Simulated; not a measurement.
# AsN: the potential curve near its minimum

Wanted for AsN: the potential curve near its minimum.

Method: the levels named in each step.

**Experimental background.**

From a printed reference work, data compilation, for the gas of AsN: rotational constant 0.5455 cm⁻¹.

The runs below are set against these values where they give the same quantity.

## 1. The starting structure

Bond lengths: N1–As2 1.573 Å.

Coordinates:

```xyz
2

N     0.0000    0.0000    0.0000
As    0.0000    0.0000    1.5734
```

## 2. A rough first relaxation, PBE-D4/def2-SVP

This run stands in another session on the same molecule. It ended at:

```xyz
2

N     0.0000    0.0000   -0.0281
As    0.0000    0.0000    1.6014
```

## 3. Relaxation, PBE0-D4/def2-TZVPP

This run stands in another session on the same molecule. It ended at:

```xyz
2

N     0.0000    0.0000   -0.0150
As    0.0000    0.0000    1.5884
```

## 4. Bond length 1.4109 Å, PBE0-D4/def2-QZVPP

input.yaml

```yaml
crystal:
  periodic: [false, false, false]
  atoms:
    - { symbol: "N", position_ang: [0.0, 0.0, 0.0] }
    - { symbol: As, position_ang: [0.0, 0.0, 1.4109] }
basis:
  gaussian: { orbitals: def2-QZVPP.json }
hamiltonian:
  xc: pbe0
  dispersion: d4
```

Command:

```
dft run input.yaml --threads 2 --pin off --max-ram 5120MiB --backend cpu --events-out ev --progress --plain --runs-dir out
```

The log of the run, shortened:

```text
Warning: RAYON_NUM_THREADS=2 ignored (pool sized by the plan → 2); use --threads N
[...]
Functional definition: PBE0
[...]
727 factors; their error is unknown
[...]
mean field -62320.81472617 eV, -2290.2476986212 hartree, gradient 6.1e-5 eV, S^2 0.000000; 0 other end points of the search recorded, 0 dependent functions left out
reference -62320.81474664 eV, -2290.2476993734 hartree; 20, 20 occupied and 126, 126 virtual orbitals, 727 factors
Total energy: -62320.83608571 eV, -2290.2484835700 hartree
```

It took 1.2 s on 2 threads of Arm Neoverse V1, shared host; peak memory 0.22 GiB.

## 5. Bond length 1.4751 Å, PBE0-D4/def2-QZVPP

Edit input.yaml of step 4 so:

```diff
@@ -4,3 +4,3 @@
     - { symbol: "N", position_ang: [0.0, 0.0, 0.0] }
-    - { symbol: As, position_ang: [0.0, 0.0, 1.4109] }
+    - { symbol: As, position_ang: [0.0, 0.0, 1.4751] }
 basis:
```

Command:

```
dft run input.yaml --threads 2 --pin off --max-ram 5120MiB --backend cpu --events-out ev --progress --plain --runs-dir out
```

The log of the run, shortened:

```text
Warning: RAYON_NUM_THREADS=2 ignored (pool sized by the plan → 2); use --threads N
[...]
[... 1 set-up line as earlier in the session ...]
[...]
727 factors; their error is unknown
[...]
mean field -62321.75234766 eV, -2290.2821555756 hartree, gradient 2.3e-5 eV, S^2 0.000000; 0 other end points of the search recorded, 0 dependent functions left out
reference -62321.75236850 eV, -2290.2821563413 hartree; 20, 20 occupied and 126, 126 virtual orbitals, 727 factors
Total energy: -62321.77363627 eV, -2290.2829379176 hartree
```

Wall time 1.3 s (2 threads of Arm Neoverse V1, shared host); peak memory 0.22 GiB.

## 6. Bond length 1.5312 Å, PBE0-D4/def2-QZVPP

Edit input.yaml of step 5 so:

```diff
@@ -4,3 +4,3 @@
     - { symbol: "N", position_ang: [0.0, 0.0, 0.0] }
-    - { symbol: As, position_ang: [0.0, 0.0, 1.4751] }
+    - { symbol: As, position_ang: [0.0, 0.0, 1.5312] }
 basis:
```

Command:

```
dft run input.yaml --threads 2 --pin off --max-ram 5120MiB --backend cpu --events-out ev --progress --plain --runs-dir out
```

The log of the run, shortened:

```text
Warning: RAYON_NUM_THREADS=2 ignored (pool sized by the plan → 2); use --threads N
[...]
[... 1 set-up line as earlier in the session ...]
[...]
727 factors; their error is unknown
[...]
mean field -62322.18046484 eV, -2290.2978885916 hartree, gradient 3.9e-5 eV, S^2 0.000000; 0 other end points of the search recorded, 0 dependent functions left out
reference -62322.18048600 eV, -2290.2978893695 hartree; 20, 20 occupied and 126, 126 virtual orbitals, 727 factors
Total energy: -62322.20169283 eV, -2290.2986687059 hartree
```

It took 1.3 s on 2 threads of Arm Neoverse V1, shared host; peak memory 0.22 GiB.

## 7. Bond length 1.5713 Å, PBE0-D4/def2-QZVPP

Edit input.yaml of step 6 so:

```diff
@@ -4,3 +4,3 @@
     - { symbol: "N", position_ang: [0.0, 0.0, 0.0] }
-    - { symbol: As, position_ang: [0.0, 0.0, 1.5312] }
+    - { symbol: As, position_ang: [0.0, 0.0, 1.5713] }
 basis:
```

Command:

```
dft run input.yaml --threads 2 --pin off --max-ram 5120MiB --backend cpu --events-out ev --progress --plain --runs-dir out
```

The log of the run, shortened:

```text
Warning: RAYON_NUM_THREADS=2 ignored (pool sized by the plan → 2); use --threads N
[...]
[... 1 set-up line as earlier in the session ...]
[...]
727 factors; their error is unknown
[...]
mean field -62322.31625658 eV, -2290.3028788460 hartree, gradient 3.6e-5 eV, S^2 0.000000; 0 other end points of the search recorded, 0 dependent functions left out
reference -62322.31627796 eV, -2290.3028796319 hartree; 20, 20 occupied and 126, 126 virtual orbitals, 727 factors
Total energy: -62322.33744184 eV, -2290.3036573901 hartree
```

Wall time 1.4 s (2 threads of Arm Neoverse V1, shared host); peak memory 0.22 GiB.

## 8. Bond length 1.6033 Å, PBE0-D4/def2-QZVPP

Edit input.yaml of step 7 so:

```diff
@@ -4,3 +4,3 @@
     - { symbol: "N", position_ang: [0.0, 0.0, 0.0] }
-    - { symbol: As, position_ang: [0.0, 0.0, 1.5713] }
+    - { symbol: As, position_ang: [0.0, 0.0, 1.6033] }
 basis:
```

Command:

```
dft run input.yaml --threads 2 --pin off --max-ram 5120MiB --backend cpu --events-out ev --progress --plain --runs-dir out
```

The log of the run, shortened:

```text
Warning: RAYON_NUM_THREADS=2 ignored (pool sized by the plan → 2); use --threads N
[...]
[... 1 set-up line as earlier in the session ...]
[...]
727 factors; their error is unknown
[...]
mean field -62322.34325783 eV, -2290.3038711238 hartree, gradient 6.4e-5 eV, S^2 0.000000; 0 other end points of the search recorded, 0 dependent functions left out
reference -62322.34327937 eV, -2290.3038719155 hartree; 20, 20 occupied and 126, 126 virtual orbitals, 727 factors
Total energy: -62322.36440927 eV, -2290.3046484249 hartree
```

Run time: 1.3 s. Hardware: 2 threads of Arm Neoverse V1, shared host; peak memory 0.22 GiB.

## 9. Bond length 1.6434 Å, PBE0-D4/def2-QZVPP

Edit input.yaml of step 8 so:

```diff
@@ -4,3 +4,3 @@
     - { symbol: "N", position_ang: [0.0, 0.0, 0.0] }
-    - { symbol: As, position_ang: [0.0, 0.0, 1.6033] }
+    - { symbol: As, position_ang: [0.0, 0.0, 1.6434] }
 basis:
```

Command:

```
dft run input.yaml --threads 2 --pin off --max-ram 5120MiB --backend cpu --events-out ev --progress --plain --runs-dir out
```

The log of the run, shortened:

```text
Warning: RAYON_NUM_THREADS=2 ignored (pool sized by the plan → 2); use --threads N
[...]
[... 1 set-up line as earlier in the session ...]
[...]
727 factors; their error is unknown
[...]
mean field -62322.29353281 eV, -2290.3020437630 hartree, gradient 3.0e-5 eV, S^2 0.000000; 0 other end points of the search recorded, 0 dependent functions left out
reference -62322.29355451 eV, -2290.3020445603 hartree; 20, 20 occupied and 126, 126 virtual orbitals, 727 factors
Total energy: -62322.31464211 eV, -2290.3028195153 hartree
```

Wall time 1.4 s (2 threads of Arm Neoverse V1, shared host); peak memory 0.22 GiB.

## 10. Bond length 1.6915 Å, PBE0-D4/def2-QZVPP

Edit input.yaml of step 9 so:

```diff
@@ -4,3 +4,3 @@
     - { symbol: "N", position_ang: [0.0, 0.0, 0.0] }
-    - { symbol: As, position_ang: [0.0, 0.0, 1.6434] }
+    - { symbol: As, position_ang: [0.0, 0.0, 1.6915] }
 basis:
```

Command:

```
dft run input.yaml --threads 2 --pin off --max-ram 5120MiB --backend cpu --events-out ev --progress --plain --runs-dir out
```

The log of the run, shortened:

```text
Warning: RAYON_NUM_THREADS=2 ignored (pool sized by the plan → 2); use --threads N
[...]
[... 1 set-up line as earlier in the session ...]
[...]
727 factors; their error is unknown
[...]
mean field -62322.13539614 eV, -2290.2962323475 hartree, gradient 2.6e-5 eV, S^2 0.000000; 0 other end points of the search recorded, 0 dependent functions left out
reference -62322.13541796 eV, -2290.2962331494 hartree; 20, 20 occupied and 126, 126 virtual orbitals, 727 factors
Total energy: -62322.15645514 eV, -2290.2970062514 hartree
```

Wall time 1.3 s (2 threads of Arm Neoverse V1, shared host); peak memory 0.22 GiB.

## 11. Bond length 1.7476 Å, PBE0-D4/def2-QZVPP

Edit input.yaml of step 10 so:

```diff
@@ -4,3 +4,3 @@
     - { symbol: "N", position_ang: [0.0, 0.0, 0.0] }
-    - { symbol: As, position_ang: [0.0, 0.0, 1.6915] }
+    - { symbol: As, position_ang: [0.0, 0.0, 1.7476] }
 basis:
```

Command:

```
dft run input.yaml --threads 2 --pin off --max-ram 5120MiB --backend cpu --events-out ev --progress --plain --runs-dir out
```

The log of the run, shortened:

```text
Warning: RAYON_NUM_THREADS=2 ignored (pool sized by the plan → 2); use --threads N
[...]
[... 1 set-up line as earlier in the session ...]
[...]
727 factors; their error is unknown
[...]
mean field -62321.84779688 eV, -2290.2856632696 hartree, gradient 5.9e-5 eV, S^2 0.000000; 0 other end points of the search recorded, 0 dependent functions left out
reference -62321.84781876 eV, -2290.2856640736 hartree; 20, 20 occupied and 126, 126 virtual orbitals, 727 factors
Total energy: -62321.86879747 eV, -2290.2864350271 hartree
```

Wall time 1.3 s (2 threads of Arm Neoverse V1, shared host); peak memory 0.22 GiB.

## 12. Bond length 1.8278 Å, PBE0-D4/def2-QZVPP

Edit input.yaml of step 11 so:

```diff
@@ -4,3 +4,3 @@
     - { symbol: "N", position_ang: [0.0, 0.0, 0.0] }
-    - { symbol: As, position_ang: [0.0, 0.0, 1.7476] }
+    - { symbol: As, position_ang: [0.0, 0.0, 1.8278] }
 basis:
```

Command:

```
dft run input.yaml --threads 2 --pin off --max-ram 5120MiB --backend cpu --events-out ev --progress --plain --runs-dir out
```

The log of the run, shortened:

```text
Warning: RAYON_NUM_THREADS=2 ignored (pool sized by the plan → 2); use --threads N
[...]
[... 1 set-up line as earlier in the session ...]
[...]
727 factors; their error is unknown
[...]
mean field -62321.30376718 eV, -2290.2656705468 hartree, gradient 6.1e-5 eV, S^2 0.000000; 0 other end points of the search recorded, 0 dependent functions left out
reference -62321.30378901 eV, -2290.2656713492 hartree; 20, 20 occupied and 126, 126 virtual orbitals, 727 factors
Total energy: -62321.32468506 eV, -2290.2664392648 hartree
```

Wall time 1.7 s (2 threads of Arm Neoverse V1, shared host); peak memory 0.21 GiB.

## 13. Bond length 1.4109 Å, PBE-D4/def2-QZVPP

input.yaml

```yaml
crystal:
  periodic: [false, false, false]
  atoms:
    - { symbol: "N", position_ang: [0.0, 0.0, 0.0] }
    - { symbol: As, position_ang: [0.0, 0.0, 1.4109] }
basis:
  gaussian: { orbitals: def2-QZVPP.json }
hamiltonian:
  xc: pbe
  dispersion: d4
```

Command:

```
dft run input.yaml --threads 2 --pin off --max-ram 5120MiB --backend cpu --events-out ev --progress --plain --runs-dir out
```

The log of the run, shortened:

```text
Warning: RAYON_NUM_THREADS=2 ignored (pool sized by the plan → 2); use --threads N
[...]
Functional definition: PBE
[...]
658 factors; their error is unknown
[...]
mean field -62319.37491281 eV, -2290.1947864563 hartree, gradient 3.5e-5 eV, S^2 0.000000; 0 other end points of the search recorded, 0 dependent functions left out
reference -62319.37493919 eV, -2290.1947874257 hartree; 20, 20 occupied and 126, 126 virtual orbitals, 658 factors
Total energy: -62319.40088897 eV, -2290.1957410626 hartree
```

It took 1.5 s on 2 threads of Arm Neoverse V1, shared host; peak memory 0.13 GiB.

## 14. Bond length 1.4751 Å, PBE-D4/def2-QZVPP

Edit input.yaml of step 13 so:

```diff
@@ -4,3 +4,3 @@
     - { symbol: "N", position_ang: [0.0, 0.0, 0.0] }
-    - { symbol: As, position_ang: [0.0, 0.0, 1.4109] }
+    - { symbol: As, position_ang: [0.0, 0.0, 1.4751] }
 basis:
```

Command:

```
dft run input.yaml --threads 2 --pin off --max-ram 5120MiB --backend cpu --events-out ev --progress --plain --runs-dir out
```

The log of the run, shortened:

```text
Warning: RAYON_NUM_THREADS=2 ignored (pool sized by the plan → 2); use --threads N
[...]
[... 1 set-up line as earlier in the session ...]
[...]
658 factors; their error is unknown
[...]
mean field -62320.38454338 eV, -2290.2318896955 hartree, gradient 2.8e-5 eV, S^2 0.000000; 0 other end points of the search recorded, 0 dependent functions left out
reference -62320.38457047 eV, -2290.2318906911 hartree; 20, 20 occupied and 126, 126 virtual orbitals, 658 factors
Total energy: -62320.41043023 eV, -2290.2328410195 hartree
```

Wall time 1.2 s (2 threads of Arm Neoverse V1, shared host); peak memory 0.13 GiB.

## 15. Bond length 1.5312 Å, PBE-D4/def2-QZVPP

Edit input.yaml of step 14 so:

```diff
@@ -4,3 +4,3 @@
     - { symbol: "N", position_ang: [0.0, 0.0, 0.0] }
-    - { symbol: As, position_ang: [0.0, 0.0, 1.4751] }
+    - { symbol: As, position_ang: [0.0, 0.0, 1.5312] }
 basis:
```

Command:

```
dft run input.yaml --threads 2 --pin off --max-ram 5120MiB --backend cpu --events-out ev --progress --plain --runs-dir out
```

The log of the run, shortened:

```text
Warning: RAYON_NUM_THREADS=2 ignored (pool sized by the plan → 2); use --threads N
[...]
[... 1 set-up line as earlier in the session ...]
[...]
658 factors; their error is unknown
[...]
mean field -62320.88075175 eV, -2290.2501250165 hartree, gradient 6.1e-5 eV, S^2 0.000000; 0 other end points of the search recorded, 0 dependent functions left out
reference -62320.88077942 eV, -2290.2501260335 hartree; 20, 20 occupied and 126, 126 virtual orbitals, 658 factors
Total energy: -62320.90656150 eV, -2290.2510735074 hartree
```

Run time: 1.6 s. Hardware: 2 threads of Arm Neoverse V1, shared host; peak memory 0.13 GiB.

## 16. Bond length 1.5713 Å, PBE-D4/def2-QZVPP

Edit input.yaml of step 15 so:

```diff
@@ -4,3 +4,3 @@
     - { symbol: "N", position_ang: [0.0, 0.0, 0.0] }
-    - { symbol: As, position_ang: [0.0, 0.0, 1.5312] }
+    - { symbol: As, position_ang: [0.0, 0.0, 1.5713] }
 basis:
```

Command:

```
dft run input.yaml --threads 2 --pin off --max-ram 5120MiB --backend cpu --events-out ev --progress --plain --runs-dir out
```

The log of the run, shortened:

```text
Warning: RAYON_NUM_THREADS=2 ignored (pool sized by the plan → 2); use --threads N
[...]
[... 1 set-up line as earlier in the session ...]
[...]
658 factors; their error is unknown
[...]
mean field -62321.06757874 eV, -2290.2569907820 hartree, gradient 7.2e-5 eV, S^2 0.000000; 0 other end points of the search recorded, 0 dependent functions left out
reference -62321.06760677 eV, -2290.2569918121 hartree; 20, 20 occupied and 126, 126 virtual orbitals, 658 factors
Total energy: -62321.09333364 eV, -2290.2579372570 hartree
```

It took 1.2 s on 2 threads of Arm Neoverse V1, shared host; peak memory 0.13 GiB.

## 17. Bond length 1.6033 Å, PBE-D4/def2-QZVPP

Edit input.yaml of step 16 so:

```diff
@@ -4,3 +4,3 @@
     - { symbol: "N", position_ang: [0.0, 0.0, 0.0] }
-    - { symbol: As, position_ang: [0.0, 0.0, 1.5713] }
+    - { symbol: As, position_ang: [0.0, 0.0, 1.6033] }
 basis:
```

Command:

```
dft run input.yaml --threads 2 --pin off --max-ram 5120MiB --backend cpu --events-out ev --progress --plain --runs-dir out
```

The log of the run, shortened:

```text
Warning: RAYON_NUM_THREADS=2 ignored (pool sized by the plan → 2); use --threads N
[...]
[... 1 set-up line as earlier in the session ...]
[...]
658 factors; their error is unknown
[...]
mean field -62321.13647493 eV, -2290.2595226701 hartree, gradient 7.1e-5 eV, S^2 0.000000; 0 other end points of the search recorded, 0 dependent functions left out
reference -62321.13650319 eV, -2290.2595237089 hartree; 20, 20 occupied and 126, 126 virtual orbitals, 658 factors
Total energy: -62321.16218606 eV, -2290.2604675368 hartree
```

Run time: 1.2 s. Hardware: 2 threads of Arm Neoverse V1, shared host; peak memory 0.13 GiB.

## 18. Bond length 1.6434 Å, PBE-D4/def2-QZVPP

Edit input.yaml of step 17 so:

```diff
@@ -4,3 +4,3 @@
     - { symbol: "N", position_ang: [0.0, 0.0, 0.0] }
-    - { symbol: As, position_ang: [0.0, 0.0, 1.6033] }
+    - { symbol: As, position_ang: [0.0, 0.0, 1.6434] }
 basis:
```

Command:

```
dft run input.yaml --threads 2 --pin off --max-ram 5120MiB --backend cpu --events-out ev --progress --plain --runs-dir out
```

The log of the run, shortened:

```text
Warning: RAYON_NUM_THREADS=2 ignored (pool sized by the plan → 2); use --threads N
[...]
[... 1 set-up line as earlier in the session ...]
[...]
658 factors; their error is unknown
[...]
mean field -62321.14044590 eV, -2290.2596686005 hartree, gradient 5.5e-5 eV, S^2 0.000000; 0 other end points of the search recorded, 0 dependent functions left out
reference -62321.14047439 eV, -2290.2596696475 hartree; 20, 20 occupied and 126, 126 virtual orbitals, 658 factors
Total energy: -62321.16610206 eV, -2290.2606114470 hartree
```

Wall time 1.5 s (2 threads of Arm Neoverse V1, shared host); peak memory 0.13 GiB.

## 19. Bond length 1.6915 Å, PBE-D4/def2-QZVPP

Edit input.yaml of step 18 so:

```diff
@@ -4,3 +4,3 @@
     - { symbol: "N", position_ang: [0.0, 0.0, 0.0] }
-    - { symbol: As, position_ang: [0.0, 0.0, 1.6434] }
+    - { symbol: As, position_ang: [0.0, 0.0, 1.6915] }
 basis:
```

Command:

```
dft run input.yaml --threads 2 --pin off --max-ram 5120MiB --backend cpu --events-out ev --progress --plain --runs-dir out
```

The log of the run, shortened:

```text
Warning: RAYON_NUM_THREADS=2 ignored (pool sized by the plan → 2); use --threads N
[...]
[... 1 set-up line as earlier in the session ...]
[...]
658 factors; their error is unknown
[...]
mean field -62321.04809526 eV, -2290.2562747774 hartree, gradient 1.3e-5 eV, S^2 0.000000; 0 other end points of the search recorded, 0 dependent functions left out
reference -62321.04812393 eV, -2290.2562758306 hartree; 20, 20 occupied and 126, 126 virtual orbitals, 658 factors
Total energy: -62321.07368511 eV, -2290.2572151870 hartree
```

Wall time 1.1 s (2 threads of Arm Neoverse V1, shared host); peak memory 0.13 GiB.

## 20. Bond length 1.7476 Å, PBE-D4/def2-QZVPP

Edit input.yaml of step 19 so:

```diff
@@ -4,3 +4,3 @@
     - { symbol: "N", position_ang: [0.0, 0.0, 0.0] }
-    - { symbol: As, position_ang: [0.0, 0.0, 1.6915] }
+    - { symbol: As, position_ang: [0.0, 0.0, 1.7476] }
 basis:
```

Command:

```
dft run input.yaml --threads 2 --pin off --max-ram 5120MiB --backend cpu --events-out ev --progress --plain --runs-dir out
```

The log of the run, shortened:

```text
Warning: RAYON_NUM_THREADS=2 ignored (pool sized by the plan → 2); use --threads N
[...]
[... 1 set-up line as earlier in the session ...]
[...]
658 factors; their error is unknown
[...]
mean field -62320.83855521 eV, -2290.2485743226 hartree, gradient 3.0e-5 eV, S^2 0.000000; 0 other end points of the search recorded, 0 dependent functions left out
reference -62320.83858396 eV, -2290.2485753788 hartree; 20, 20 occupied and 126, 126 virtual orbitals, 658 factors
Total energy: -62320.86406700 eV, -2290.2495118633 hartree
```

Wall time 1.8 s (2 threads of Arm Neoverse V1, shared host); peak memory 0.13 GiB.

## 21. Bond length 1.8278 Å, PBE-D4/def2-QZVPP

Edit input.yaml of step 20 so:

```diff
@@ -4,3 +4,3 @@
     - { symbol: "N", position_ang: [0.0, 0.0, 0.0] }
-    - { symbol: As, position_ang: [0.0, 0.0, 1.7476] }
+    - { symbol: As, position_ang: [0.0, 0.0, 1.8278] }
 basis:
```

Command:

```
dft run input.yaml --threads 2 --pin off --max-ram 5120MiB --backend cpu --events-out ev --progress --plain --runs-dir out
```

The log of the run, shortened:

```text
Warning: RAYON_NUM_THREADS=2 ignored (pool sized by the plan → 2); use --threads N
[...]
[... 1 set-up line as earlier in the session ...]
[...]
658 factors; their error is unknown
[...]
mean field -62320.40736740 eV, -2290.2327284626 hartree, gradient 1.6e-5 eV, S^2 0.000000; 0 other end points of the search recorded, 0 dependent functions left out
reference -62320.40739611 eV, -2290.2327295176 hartree; 20, 20 occupied and 126, 126 virtual orbitals, 658 factors
Total energy: -62320.43276633 eV, -2290.2336618561 hartree
```

Run time: 1.3 s. Hardware: 2 threads of Arm Neoverse V1, shared host; peak memory 0.13 GiB.

## 22. Bond length 1.4109 Å, r2SCAN-D4/def2-QZVPP

input.yaml

```yaml
crystal:
  periodic: [false, false, false]
  atoms:
    - { symbol: "N", position_ang: [0.0, 0.0, 0.0] }
    - { symbol: As, position_ang: [0.0, 0.0, 1.4109] }
basis:
  gaussian: { orbitals: def2-QZVPP.json }
hamiltonian:
  xc: r2scan
  dispersion: d4
```

Command:

```
dft run input.yaml --threads 2 --pin off --max-ram 5120MiB --backend cpu --events-out ev --progress --plain --runs-dir out
```

The log of the run, shortened:

```text
Warning: RAYON_NUM_THREADS=2 ignored (pool sized by the plan → 2); use --threads N
[...]
Functional definition: r2SCAN
[...]
658 factors; their error is unknown
[...]
mean field -62328.93007520 eV, -2290.5459321973 hartree, gradient 4.3e-5 eV, S^2 0.000000; 0 other end points of the search recorded, 0 dependent functions left out
reference -62328.93008358 eV, -2290.5459325052 hartree; 20, 20 occupied and 126, 126 virtual orbitals, 658 factors
Total energy: -62328.93522738 eV, -2290.5461215365 hartree
```

Run time: 2.4 s. Hardware: 2 threads of Arm Neoverse V1, shared host; peak memory 0.15 GiB.

## 23. Bond length 1.4751 Å, r2SCAN-D4/def2-QZVPP

Edit input.yaml of step 22 so:

```diff
@@ -4,3 +4,3 @@
     - { symbol: "N", position_ang: [0.0, 0.0, 0.0] }
-    - { symbol: As, position_ang: [0.0, 0.0, 1.4109] }
+    - { symbol: As, position_ang: [0.0, 0.0, 1.4751] }
 basis:
```

Command:

```
dft run input.yaml --threads 2 --pin off --max-ram 5120MiB --backend cpu --events-out ev --progress --plain --runs-dir out
```

The log of the run, shortened:

```text
Warning: RAYON_NUM_THREADS=2 ignored (pool sized by the plan → 2); use --threads N
[...]
[... 1 set-up line as earlier in the session ...]
[...]
658 factors; their error is unknown
[...]
mean field -62329.89003586 eV, -2290.5812101010 hartree, gradient 3.2e-5 eV, S^2 0.000000; 0 other end points of the search recorded, 0 dependent functions left out
reference -62329.89004427 eV, -2290.5812104099 hartree; 20, 20 occupied and 126, 126 virtual orbitals, 658 factors
Total energy: -62329.89517188 eV, -2290.5813988463 hartree
```

Run time: 2.5 s. Hardware: 2 threads of Arm Neoverse V1, shared host; peak memory 0.15 GiB.

(Continued in part 2 of 3.)
